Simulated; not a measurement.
# PH+ (doublet): geometry and frequencies at several levels

Aim: geometry and frequencies at several levels, for PH+ (doublet), with the cost of each level. Charge +1. Spin multiplicity 2.

Program: an electronic-structure code. Level of theory: the levels named in each step. These are calculated values, not measurements.

## Step 1: The starting structure

Bond lengths: P1–H2 1.458 Å.

Coordinates:

```xyz
2

P     0.0000    0.0000   -0.0168
H     0.0000    0.0000    1.4411
```

## Step 2: Relaxation, HF/STO-3G

input.yaml

```yaml
crystal:
  periodic: [false, false, false]
  atoms:
    - { symbol: P, position_ang: [0.0, 0.0, -0.01680269] }
    - { symbol: H, position_ang: [0.0, 0.0, 1.44107269] }
magnetization:
  spin_polarized: true
  initial_magnetization: 1
total_charge: 1
basis:
  gaussian: { orbitals: STO-3G }
hamiltonian:
  xc: hf
relax:
  f_tol: 0.002
  max_steps: 150
```

Command:

```
dft run input.yaml --threads 1 --pin off --max-ram 2560MiB --backend cpu --events-out ev --progress --plain --runs-dir out
```

Further steps of the session: Frequencies, HF/STO-3G; Relaxation, HF/6-31G*; Frequencies, HF/6-31G*; Relaxation, LDA/def2-SVP; Frequencies, LDA/def2-SVP; Relaxation, PBE-D4/def2-SVP; Frequencies, PBE-D4/def2-SVP; Relaxation, MP2/def2-TZVPP; Frequencies, MP2/def2-TZVPP.

What does the calculation give? Wanted: P1–H2 at MP2/def2-TZVPP; frequencies at MP2/def2-TZVPP.

**Answer**, as computed:

```
                     quantity      value
      P1–H2 at MP2/def2-TZVPP    1.418 Å
frequencies at MP2/def2-TZVPP  2494 cm⁻¹
```

**Reading.** The P–H distance spreads over 0.060 Å, from HF/6-31G* (shortest) to LDA/def2-SVP. The geometry at MP2/def2-TZVPP gives a rotational constant B of 8.5876 cm⁻¹ for the commonest isotopes; measured is 8.38677 cm⁻¹ (a printed reference work, data compilation), a miss of +2.4 %. The misses by level: HF/STO-3G +2.5 % (0.98 s); HF/6-31G* +4.4 % (2.2 s); LDA/def2-SVP -4.0 % (2.7 s); PBE-D4/def2-SVP -3.2 % (3.4 s); MP2/def2-TZVPP +2.4 % (8.7 s). No mode is imaginary, so the geometry is a minimum. Measured frequency of HP: 2299.41 cm⁻¹ (a printed reference work, data compilation). This calculation gives 2494 cm⁻¹ (+8.4 %). The calculated value is harmonic.

**Sources of the measured values.**

The values below are for gaseous PH⁺ and its deuterated form PD⁺, in the ground state X ²Π and the excited state A ²Δ. All are taken from a reference work and come from spectroscopy of the A–X system.

**Bond length.** An older rotational analysis of the A–X emission gives an equilibrium distance rₑ of 1.4251 Å in the ground state, and an effective distance r₀ of 1.4352 Å in its lowest vibrational level [1]. A geometry optimised without nuclear motion corresponds to rₑ; zero-point averaging lengthens r₀ by 0.010 Å. For PD⁺ r₀ is 1.4314 Å [1], shorter because the heavier isotope has a smaller zero-point amplitude. In the A state the bond is much longer, with r₀ of 1.5726 Å in PH⁺ and 1.5660 Å in PD⁺ [1].

**Rotational constants.** Emission and laser photofragment spectroscopy give Bₑ = 8.50853 cm⁻¹ and B₀ = 8.38677 cm⁻¹ for the ground state, and Bₑ = 7.19635 cm⁻¹ and B₀ = 6.98515 cm⁻¹ for the A state [1]. For PD⁺, the 0–0 emission band gives B₀ = 4.3505 cm⁻¹ in the ground state and 3.635 cm⁻¹ in the A state [1]; the drop from PH⁺ mainly reflects the larger reduced mass.

**Vibration.** The same emission and photofragment work gives a ground-state fundamental (v = 0–1) of 2299.41 cm⁻¹ and a harmonic wavenumber ωₑ of 2382.75 cm⁻¹ [1]. In the A state the fundamental is 1397.01 cm⁻¹ and ωₑ is 1534.6 cm⁻¹ [1]. A harmonic calculation is to be compared with ωₑ, since anharmonicity lowers the fundamental by 83 cm⁻¹ in the ground state and by 138 cm⁻¹ in the more weakly bound A state.

**Spin–orbit coupling.** Rotational analysis of the A–X bands gives the ground-state constant A as 296.040 ± 0.024 cm⁻¹ for v = 0, 296.327 ± 0.027 cm⁻¹ for v = 1 and 296.480 ± 0.042 cm⁻¹ for v = 2 [1], a slight rise with vibrational excitation; the uncertainties are three standard deviations. For PD⁺ in v = 0 it is 295.83 cm⁻¹ [1]. In the A state of PH⁺ the constant is far smaller and depends on the model used in the fit: one analysis gives 1.366 ± 0.02 cm⁻¹ (three standard deviations) for v = 0, another 1.022 cm⁻¹ [1]. Apart from rotational effects, the separation of the two spin–orbit components equals A in a ²Π state but 2A in a ²Δ state.

Sources

[1] a printed reference work, on spectroscopic constants of the PH+ molecular ion

A printed reference work, data compilation reports, for the gas of HP+: rotational constant 8.38677 cm⁻¹; vibrational band 2299.41 cm⁻¹.

Run times: 10 timed runs behind this (inputs of 2 atoms) took 2 to 27 s of wall time each (median 5.1 s), on one thread of Intel Xeon at 2.5 GHz (Skylake/Cascade Lake). For example: LDA/def2-SVP relaxation, 4.3 s; PBE-D4/def2-SVP relaxation, 4.8 s; LDA/def2-SVP vibrational analysis, 6.8 s; PBE-D4/def2-SVP vibrational analysis, 9 s; MP2/def2-TZVPP relaxation, 11 s; MP2/def2-TZVPP vibrational analysis, 27 s. Each time covers all that its run computed. The hosts were shared, so the times are rough. The program was a development build.
